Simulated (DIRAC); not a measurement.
# PBE/dyall-cv2z (X2C-SO, amfi charge 2, uncontracted yes) run of CuF (fluorocopper)

We compute a point of an energy scan of CuF (fluorocopper). 

The calculation is run with DIRAC 26.1 (patched).

14 further runs of the same task are left out: 14 set aside as unsound or not needed. Runs told in other sessions of the task aren't counted.

**Experimental background.**

The values describe the isolated diatomic molecule, in its X ¹Σ⁺ ground state, and all come from reference works.

The equilibrium bond length is given as 1.745 Å [2] and 1.743 Å [3], both from spectroscopy. A third compilation has 1.749 Å [4], an old value that later measurements have replaced with one near 1.745 Å. The first two are equilibrium distances, so they can be set directly beside the minimum of a computed potential curve, to within a few thousandths of an ångström.

The harmonic stretching frequency is 621.55 cm⁻¹ in one compilation [2] and 622.65 cm⁻¹ for ⁶³Cu¹⁹F in another [3]. Both compare with a computed harmonic frequency, without an anharmonic correction; agreement closer than one or two cm⁻¹ carries no weight.

The bond energy is the least settled quantity. One source gives an experimental value of 103 kcal/mol [5], another 88 ± 10 kcal/mol [4]. The lower figure is old, and later measurements are higher, so 103 kcal/mol is the better reference, though only for a coarse check.

The first ionization energy is 10.15 ± 0.02 eV, from work of 1980 [1]. It is best compared with the difference in total energy between the cation and the neutral molecule, not with an orbital energy.

Sources

[1] a printed reference work, on gas-phase ionization energies and ion formation enthalpies
[2] a printed reference work, on spectroscopic constants of ground-state diatomic molecules
[3] a printed reference work, on spectroscopic constants of diatomic molecules
[4] a printed reference work, on bonding in diatomic transition metal molecules
[5] a printed reference work, on polar covalence and bond energies of gaseous halides

The runs below aren't set against these values.

## Step 1: The structure to begin with

CuF: 2 atoms, total charge 0, spin state singlet. As SMILES, `[F][Cu]`.

Bond lengths: F1–Cu2 1.836 Å.

## Step 2: A point of an energy scan at PBE/dyall-cv2z (X2C-SO, amfi charge 2, uncontracted yes)

Input file CuF.xyz:

```xyz
2
geometry
F       0.00000000      0.00000000      0.00000000
Cu      0.00000000      0.00000000      1.83647952
```

Input file run.inp:

```
**DIRAC
.TITLE
 CuF X2C-SO PBE
.WAVE FUNCTION
**HAMILTONIAN
.X2C
.DFT
PBE
*AMFI
.AMFICH
 +2
**INTEGRALS
*READIN
.UNCONTRACT
**GRID
.ULTRAFINE
**WAVE FUNCTION
.SCF
**MOLECULE
*BASIS
.DEFAULT
dyall.cv2z
*END OF INPUT
```

Command:

```bash
pam --inp=run.inp --mol=CuF.xyz --noarch --mw=163 --aw=368
```

Standard output:

```text
[...]
It.    1    -945.0074905374      0.00D+00  0.00D+00  0.00D+00               0.02330402s   Atom. scrpot
[...]
It.   17    -1754.493472674      0.00D+00 -1.99D-07  5.99D-08   DIIS   9    0.28900000s   LL
[...]
* Convergence after   17 iterations.
[...]
                                   TOTAL ENERGY
                                   ------------
   Charge of molecule : 0
   Electronic energy                        :    -1829.7000025849743
   Other contributions to the total energy
   Nuclear repulsion energy                 :       75.2065299110899
[...]
   Total energy                             :    -1754.4934726738843
[...]
  * Closed shell, f = 1.0000
   -325.0038342711  ( 2)       -39.0556576357  ( 2)       -34.2052369325  ( 2)       -33.4728396701  ( 2)       -24.1886268560  ( 2)
     -4.2549462804  ( 2)        -2.7544297772  ( 2)        -2.6652416837  ( 2)        -0.9646261686  ( 2)        -0.3325475483  ( 2)
     -0.2842590402  ( 2)        -0.2149949921  ( 2)        -0.2079924176  ( 2)
  * Virtual eigenvalues, f = 0.0000
[...]
  * Closed shell, f = 1.0000
    -33.4707419972  ( 2)        -2.6577767416  ( 2)        -0.2825568204  ( 2)        -0.2219648137  ( 2)        -0.2072844910  ( 2)
  * Virtual eigenvalues, f = 0.0000
     -0.0142018098  ( 2)         0.1998323615  ( 2)         0.5625775464  ( 2)         0.7213956515  ( 2)         0.8106600424  ( 2)
      1.2090664172  ( 2)         1.2464482105  ( 2)         2.2732691957  ( 2)         2.8700481519  ( 2)         3.4982096995  ( 2)
[...]
  * Closed shell, f = 1.0000
     -0.2135693391  ( 2)
  * Virtual eigenvalues, f = 0.0000
      0.7240352702  ( 2)         1.2091100260  ( 2)         1.2177345373  ( 2)         3.4998973545  ( 2)         3.6244833812  ( 2)
      7.1269450464  ( 2)         7.1317968262  ( 2)        13.4547914301  ( 2)        47.7670875170  ( 2)       192.9223495258  ( 2)
[...]
* HOMO - LUMO gap:
    E(LUMO) :    -0.15315877 au (symmetry E1 )
  - E(HOMO) :    -0.20728449 au (symmetry E1 )
  ------------------------------------------
    gap     :     0.05412572 au
[...]
```

Run time: 5.4 s. Hardware: 1 thread of Arm Neoverse V2, shared host; peak memory 0.077 GiB.

## Step 3: What came out

Level: PBE/dyall-cv2z (X2C-SO, amfi charge 2, uncontracted yes).

```
     quantity           value
 total energy  -1754.49347 Eh
  HOMO energy        -5.64 eV
  LUMO energy        -4.17 eV
HOMO–LUMO gap         1.47 eV
```
